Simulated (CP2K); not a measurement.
# SiF2 (SMILES F[Si]F): GFN1-xTB

Aim: the vertical ionisation energy of SiF2 at GFN1-xTB, from 2 runs. 

The calculation is run with CP2K 2026.2.

5 further runs of the same task are left out: 1 that didn't finish, 4 set aside as unsound or not needed.

**What is known from experiment.**

The species is the free difluorosilylene molecule, with a singlet ground state, X ¹A₁. All values are taken from reference works.

Geometry offers the most direct comparison. Microwave spectroscopy gives an equilibrium Si–F distance of 1.590 Å and an equilibrium F–Si–F angle of 100.8° [5], which correspond to the minimum of a calculated potential surface. The effective r₀ angle is 101.0° [4]. The rotational constants A₀ = 1.021, B₀ = 0.294 and C₀ = 0.228 cm⁻¹ [4] belong to the ground vibrational level, so constants computed from a static geometry differ from them by vibrational averaging.

For the gas, the symmetric stretch is given as 853 cm⁻¹ and the bend as 344 cm⁻¹ [3]. A second compilation puts the bend at 345 cm⁻¹, listed with matrix data but possibly from gas-phase work, and the symmetric and antisymmetric stretches of the matrix-isolated molecule at 851.5 and 864.6 cm⁻¹ [2]. These are observed fundamentals. Harmonic frequencies should lie above them, by roughly 10 cm⁻¹ for the stretches and less for the bend. The matrix values also contain a shift due to the host, which a calculation on the free molecule leaves out.

The electric dipole moment of the singlet is 1.23 ± 0.02 D [1].

Two excited states have r₀ structures from electronic spectroscopy. The triplet ³B₁ has a bond length of 1.586 Å and an angle of 113.1°, and the singlet ¹B₁ has 1.601 Å and 115.9° [3]. The origin T₀₀ of the triplet lies 26319.478 cm⁻¹ above the ground state [3]. It connects the lowest vibrational levels of the two states, so its counterpart is the adiabatic energy difference corrected for the change in zero-point energy, not the vertical excitation energy. The singlet A ¹B₁ is excited from the ground state at 225 nm in laser-induced fluorescence on fluorine-containing plasmas [6]. That wavelength marks a vibronic transition and is likewise no measure of the vertical energy.

The enthalpy of formation is much less settled. The values for the gas are −638 ± 6 kJ/mol at 298 K [9], −619 ± 17 kJ/mol from tensimetric work [7], −587.85 kJ/mol [8] and −582 kJ/mol from transpiration measurements [7]. The first two agree within their uncertainties. The last two are older values and carry less weight. With 56 kJ/mol between the extremes, the set can expose a gross error in a computed enthalpy but cannot rank good methods.

The first ionisation energy of 11.29 ± 0.1 eV, from retarding-potential-difference electron impact [10], is an old threshold. Later values are lower, near 10.8 eV, and it is a poor target for calculation.

Sources

[1] a printed reference work, on gas-phase electric dipole moments of inorganic molecules
[2] a printed reference work, on vibrational frequencies of triatomic metal halides
[3] a printed reference work, on spectroscopy of triatomic heavy carbene analogs
[4] a printed reference work, on rotational constants and geometry of small molecules
[5] a printed reference work, on gas-phase molecular structures of inorganic molecules
[6] a printed reference work, on laser-induced fluorescence detection of plasma species
[7] a printed reference work, on structures and heats of formation of silylenes
[8] a printed reference work, on thermochemical and exergy tables of inorganic chemicals
[9] a printed reference work, on enthalpies of formation of free radicals
[10] a printed reference work, on ionization and appearance potentials of silicon compounds

This is context; the session makes no direct comparison.

### Step 1. The system as given

SiF2 has 3 atoms, charge 0, and is taken as a singlet. As SMILES, `F[Si]F`. Geometry: relaxed at PBE0-D4/def2-TZVP.

Bond lengths: F1–Si2 1.602 Å, Si2–F3 1.602 Å. Angles: F1–Si2–F3 100.6°.

### Step 2. A single-point energy at GFN1-xTB

Contents of job.inp:

```
&GLOBAL
  PROJECT job
  RUN_TYPE ENERGY
  PRINT_LEVEL MEDIUM
&END GLOBAL
&FORCE_EVAL
  METHOD Quickstep
  &DFT
    &QS
      METHOD XTB
      EPS_DEFAULT 1.0E-10
      &XTB
        GFN_TYPE TBLITE
        &TBLITE
          METHOD GFN1
        &END TBLITE
        CHECK_ATOMIC_CHARGES F
      &END XTB
    &END QS
    &POISSON
      PERIODIC NONE
      POISSON_SOLVER ANALYTIC
    &END POISSON
    &SCF
      SCF_GUESS ATOMIC
      EPS_SCF 1.0E-07
      MAX_SCF 150
      ADDED_MOS 4
      &DIAGONALIZATION
        ALGORITHM STANDARD
      &END DIAGONALIZATION
      &MIXING
        METHOD DIRECT_P_MIXING
        ALPHA 0.4
      &END MIXING
    &END SCF
    &PRINT
      &MOMENTS
        PERIODIC F
        REFERENCE COM
        MAX_MOMENT 1
      &END MOMENTS
      &MO ON
        ENERGIES T
        OCCUPATION_NUMBERS T
        NDIGITS 6
        &EACH
          QS_SCF 0
        &END EACH
        ADD_LAST NUMERIC
      &END MO
      &HIRSHFELD OFF
      &END HIRSHFELD
    &END PRINT
  &END DFT
  &SUBSYS
    &CELL
      ABC 13 14.4 12.6
      PERIODIC NONE
    &END CELL
    &COORD
      F      6.749450     8.423600     6.579750
      Si     5.988250     7.130400     6.020250
      F      7.011750     5.976400     6.451050
    &END COORD
  &END SUBSYS
&END FORCE_EVAL
```

The run is started by

```sh
$ OMP_NUM_THREADS=1 cp2k.psmp job.inp > job.out
```

Log:

```text
CP2K| version string:                                       CP2K version 2026.2
[...]
 GLOBAL| Method name                                                        CP2K
[...]
 GLOBAL| Run type                                                         ENERGY
[...]
                             - Atoms:                                          3
[...]
                             - Spherical basis functions:                     17
[...]
 Number of electrons:                                                         18
[...]
  *** SCF run converged in    12 steps ***
[...]
  Fermi energy:                                                -0.26602288833728
[...]
 TB_DIPOLE| Moment [Debye]         -2.18050792      -0.17005103      -1.20992488
 TB_DIPOLE| Derivative [a.u.]       0.00000000       0.00000000       0.00000000
[...]
 ENERGY| Total FORCE_EVAL ( QS ) energy [hartree]            -12.250473402846691
[...]
```

Run time: 0.2 s. Hardware: 1 thread of Arm Neoverse V2, shared host.

### Step 3. The doublet cation

Contents of mol.inp:

```
&global
  project_name mol
  run_type ENERGY
  print_level MEDIUM
&end
&force_eval
  method QS
  &dft
    charge 1
    multiplicity 2
    spin_polarized T
    &qs
      method XTB
      eps_default 1.0E-10
      &xtb
        gfn_type TBLITE
        &tblite
          method GFN1
        &end
        check_atomic_charges F
      &end
    &end
    &poisson
      periodic NONE
      poisson_solver ANALYTIC
    &end
    &scf
      scf_guess ATOMIC
      eps_scf 1.0E-07
      max_scf 150
      added_mos 4
      &diagonalization
        algorithm STANDARD
      &end
      &mixing
        method DIRECT_P_MIXING
        alpha 0.4
      &end
    &end
    &print
      &moments
        periodic F
        reference COM
        max_moment 1
      &end
      &mo ON
        energies T
        occupation_numbers T
        ndigits 6
        &each
          qs_scf 0
        &end
        add_last NUMERIC
      &end
      &hirshfeld OFF
      &end
    &end
  &end
  &subsys
    &cell
      abc 13 14.4 12.6
      periodic NONE
    &end
    &coord
      F      6.749450     8.423600     6.579750
      Si     5.988250     7.130400     6.020250
      F      7.011750     5.976400     6.451050
    &end
  &end
&end
```

The run is started by

```sh
$ OMP_NUM_THREADS=1 cp2k.psmp -i mol.inp -o mol.out
```

Log:

```text
CP2K| version string:                                       CP2K version 2026.2
[...]
 GLOBAL| Method name                                                        CP2K
[...]
 GLOBAL| Run type                                                         ENERGY
[...]
                             - Atoms:                                          3
[...]
                             - Spherical basis functions:                     17
[...]
 Number of electrons:                                                          9
[...]
  *** SCF run converged in    46 steps ***
[...]
  Fermi energy:                                                -0.76551825972881
[...]
 TB_DIPOLE| Moment [Debye]         -2.50330627      -0.19524003      -1.38904157
 TB_DIPOLE| Derivative [a.u.]       0.00000000       0.00000000       0.00000000
[...]
 ENERGY| Total FORCE_EVAL ( QS ) energy [hartree]            -11.675227450003147
[...]
```

Run time: 0.26 s. Hardware: 1 thread of Arm Neoverse V2, shared host.

### Step 4. Summary of results

Level: GFN1-xTB.

| quantity | value |
| --- | --- |
| singlet SiF2: total energy | -12.25047 Eh |
| singlet SiF2: dipole moment (from atomic charges alone) | 2.50 D |
| singlet SiF2: HOMO energy | -10.81 eV |
| singlet SiF2: LUMO energy | -6.34 eV |
| singlet SiF2: HOMO–LUMO gap | 4.47 eV |
| doublet cation: total energy | -11.67523 Eh |
| doublet cation: HOMO energy (highest over α and β) | -21.06 eV |
| doublet cation: LUMO energy (lowest over α and β) | -20.60 eV |
| vertical ionisation energy (to the doublet cation) | 15.653 eV |

The vertical ionisation energy comes to 15.65 eV (1510 kJ/mol). xTB total energies overstate such differences by several eV unless an empirical shift is taken off; none is applied here. The dipole (singlet SiF2) comes from point charges on the atoms alone, without atomic dipoles, so it is partial.
